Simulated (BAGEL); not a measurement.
# BBr3 (SMILES BrB(Br)Br) at HF/6-31G(d) (density fitting with cc-pvqz-jkfit, spherical functions)

Aim: the vertical ionisation energy of BBr3 at HF/6-31G* (density fitting with cc-pvqz-jkfit, spherical functions), from 2 runs. 

The results are computed with BAGEL 1.2.2.

2 further runs of the same task are left out: 1 that didn't finish, 1 set aside as unsound or not needed. Runs told in other sessions of the task aren't counted.

**Experimental background.**

The ionisation energies given here for four of the valence orbitals were measured by ultraviolet photoelectron spectroscopy of the gas and are taken from a reference compilation. The first ionisation, from 1a₂′, has an adiabatic energy of 10.51 ± 0.02 eV and a vertical energy of 10.65 ± 0.02 eV [1]. For 3e′ the corresponding values are 11.13 ± 0.03 and 11.36 ± 0.03 eV, for 1a₂″ 12.89 ± 0.04 and 13.18 ± 0.01 eV, and for 2a₁′ 16.63 ± 0.05 and 16.74 ± 0.01 eV [1]. Among these four, the gap between adiabatic and vertical energies is widest for 1a₂″, at 0.29 eV, and narrowest for 2a₁′, at 0.11 eV. Vertical energies correspond to a cation held at the geometry of the neutral molecule, adiabatic ones to a relaxed cation.

Gas electron diffraction gives a B–Br bond length of 1.893 Å, as compiled in a reference work [5]. Another compilation lists 1.87 ± 0.02 Å for the gas [4], an older value that lies slightly below the usual 1.89 Å. The diffraction distance is averaged over vibrations, which makes it longer than the equilibrium distance by several thousandths of an ångström.

Compiled thermochemical data give a standard molar enthalpy of formation of −205.6 kJ/mol for the gas [3]. An older compiled value, −44.6 kcal/mol at 25 °C [2], is less negative by about 19 kJ/mol and is out of line with the modern figure of about −49 kcal/mol. For a calculation that reaches this quantity through atomisation energies, spin–orbit coupling in the free bromine atoms matters more than that difference: leaving it out makes the formation enthalpy too negative by roughly 44 kJ/mol for the three atoms.

Sources

[1] a printed reference work, on ultraviolet photoelectron ionization energies of small molecules
[2] a printed reference work, on standard heats of formation of inorganic compounds
[3] a printed reference work, on standard thermodynamic data of inorganic and organic substances
[4] a printed reference work, on bond lengths and angles of inorganic molecules
[5] a printed reference work, on gas-phase structures of small inorganic molecules

This is context; the session makes no direct comparison.

### 1 Starting point

BBr3 has 4 atoms, charge 0, and is taken as a singlet. As SMILES, `BrB(Br)Br`. Geometry: relaxed at PBE0-D4/def2-TZVP.

Bond lengths: Br1–B2 1.896 Å, B2–Br3 1.896 Å, B2–Br4 1.896 Å. Angles: Br1–B2–Br3 120.0°, Br1–B2–Br4 120.0°, Br3–B2–Br4 120.0°.

### 2 A single-point energy at HF/6-31G(d) (density fitting with cc-pvqz-jkfit, spherical functions)

job.json

```json
{ "bagel": [

{
  "title": "molecule",
  "basis": "6-31gs.json",
  "df_basis": "cc-pvqz-jkfit",
  "angstrom": "true",
  "geometry": [
    { "atom": "Br", "xyz": [   -1.541210,   -0.941020,    0.579090 ] },
    { "atom": "B", "xyz": [    0.000010,    0.000000,    0.000000 ] },
    { "atom": "Br", "xyz": [    1.704030,   -0.448850,    0.700740 ] },
    { "atom": "Br", "xyz": [   -0.162830,    1.389870,   -1.279830 ] }
  ]
},
{ "title": "hf" },
{ "title": "print", "file": "orbitals.molden", "orbitals": "true" }

]}
```

The basis set 6-31G* is read from a file made from the Basis Set Exchange's data (not shown).

Run with:

```console
$ BAGEL_NUM_THREADS=1 BAGEL job.json > job.out
```

The log of the run:

```text
* using 1 threads per process

  ===============================================================
  ===============================================================

  *** Geometry ***

  { "atom" : "Br", "xyz" : [     -2.912465,     -1.778270,      1.094322 ] },
  { "atom" : "B", "xyz" : [      0.000019,      0.000000,      0.000000 ] },
  { "atom" : "Br", "xyz" : [      3.220150,     -0.848204,      1.324207 ] },
  { "atom" : "Br", "xyz" : [     -0.307704,      2.626474,     -2.418528 ] },

  Number of auxiliary basis functions:      760

  Since a DF basis is specified, we compute 2- and 3-index integrals:
    o Being stored without compression. Storage requirement is 0.074 GB

  Number of basis functions:      110
  Number of electrons      :      110

    * METHOD: MOLECULE                             0.93

  *** RHF ***

  === Nuclear Repulsion ===
   738.5731828618

      * DIIS with orbital gradients will be used.

  === RHF iteration (6-31gs.json) ===
      0      -7741.03923278          0.00603825           0.57
      1      -7741.07717950          0.00370878           0.57
      2      -7741.09049221          0.00075972           0.57
      3      -7741.09159401          0.00014111           0.58
      4      -7741.09162358          0.00004807           0.57
      5      -7741.09162776          0.00001441           0.59
      6      -7741.09162847          0.00000272           0.62
      7      -7741.09162848          0.00000107           0.60
      8      -7741.09162849          0.00000026           0.61
      9      -7741.09162849          0.00000006           0.61
     10      -7741.09162849          0.00000002           0.60
     11      -7741.09162849          0.00000000           0.60
    * SCF iteration converged.

    * Permanent dipole moment:
           (   -0.000029,     0.000002,    -0.000006) a.u.

    * METHOD: HF                                   7.80

    * METHOD: PRINT                                0.02

  ===============================================================
```

Wall time 9 s (1 thread of Arm Neoverse V2, shared host); peak memory 0.31 GiB.

### 3 The doublet cation

input.json

```json
{ "bagel": [

{
  "title": "molecule",
  "basis": "6-31gs.json",
  "df_basis": "cc-pvqz-jkfit",
  "angstrom": "true",
  "geometry": [
    { "atom": "Br", "xyz": [   -1.541210,   -0.941020,    0.579090 ] },
    { "atom": "B", "xyz": [    0.000010,    0.000000,    0.000000 ] },
    { "atom": "Br", "xyz": [    1.704030,   -0.448850,    0.700740 ] },
    { "atom": "Br", "xyz": [   -0.162830,    1.389870,   -1.279830 ] }
  ]
},
{ "title": "uhf", "charge": 1, "nopen": 1 },
{ "title": "print", "file": "orbitals.molden", "orbitals": "true" }

]}
```

The basis set 6-31G* is read from a file made from the Basis Set Exchange's data (not shown).

Run with:

```console
$ BAGEL_NUM_THREADS=1 BAGEL input.json > input.out
```

The log of the run:

```text
* using 1 threads per process

  ===============================================================
  ===============================================================

  *** Geometry ***

  { "atom" : "Br", "xyz" : [     -2.912465,     -1.778270,      1.094322 ] },
  { "atom" : "B", "xyz" : [      0.000019,      0.000000,      0.000000 ] },
  { "atom" : "Br", "xyz" : [      3.220150,     -0.848204,      1.324207 ] },
  { "atom" : "Br", "xyz" : [     -0.307704,      2.626474,     -2.418528 ] },

  Number of auxiliary basis functions:      760

  Since a DF basis is specified, we compute 2- and 3-index integrals:
    o Being stored without compression. Storage requirement is 0.074 GB

  Number of basis functions:      110
  Number of electrons      :      110

    * METHOD: MOLECULE                             0.94

  *** Open-shell HF ***

  === Nuclear Repulsion ===
   738.5731828618

      * DIIS with orbital gradients will be used.

  === UHF iteration (6-31gs.json) ===
      0      -7740.62980268          0.01341812           1.12
      1      -7740.67868162          0.00812103           1.14
      2      -7740.69024663          0.00565454           1.14
      3      -7740.69787541          0.00046248           1.18
      4      -7740.69811789          0.00011367           1.17
      5      -7740.69812892          0.00003355           1.18
      6      -7740.69813199          0.00000646           1.18
      7      -7740.69813219          0.00000098           1.18
      8      -7740.69813222          0.00000045           1.18
      9      -7740.69813222          0.00000040           1.18
     10      -7740.69813223          0.00000042           1.18
     11      -7740.69813222          0.00000028           1.18
     12      -7740.69813222          0.00000009           1.18
     13      -7740.69813222          0.00000003           1.19
     14      -7740.69813223          0.00000002           1.19
     15      -7740.69813223          0.00000001           1.20
     16      -7740.69813223          0.00000001           1.19
    * SCF iteration converged.

    * S^2 (UHF) is 0.7704

    * Permanent dipole moment:
           (   -0.000109,    -0.000007,    -0.000012) a.u.

    * METHOD: UHF                                 20.68

    * METHOD: PRINT                                0.02

  ===============================================================
```

It took 22 s on 1 thread of Arm Neoverse V2, shared host; peak memory 0.3 GiB.

### 4 Outcome

At HF/6-31G* (density fitting with cc-pvqz-jkfit, spherical functions):

```
                                          quantity           value
                        singlet BBr3: total energy  -7741.09163 Eh
                       singlet BBr3: dipole moment          0.00 D
                         singlet BBr3: HOMO energy       -11.26 eV
                         singlet BBr3: LUMO energy         1.51 eV
                       singlet BBr3: HOMO–LUMO gap        12.76 eV
                      doublet cation: total energy  -7740.69813 Eh
                              doublet cation: ⟨S²⟩           0.770
vertical ionisation energy (to the doublet cation)       10.708 eV
```

In words: Removing an electron at fixed nuclei costs 10.71 eV (1033 kJ/mol). The negative HOMO energy of the first species, 11.26 eV, lies 0.55 eV above that difference.
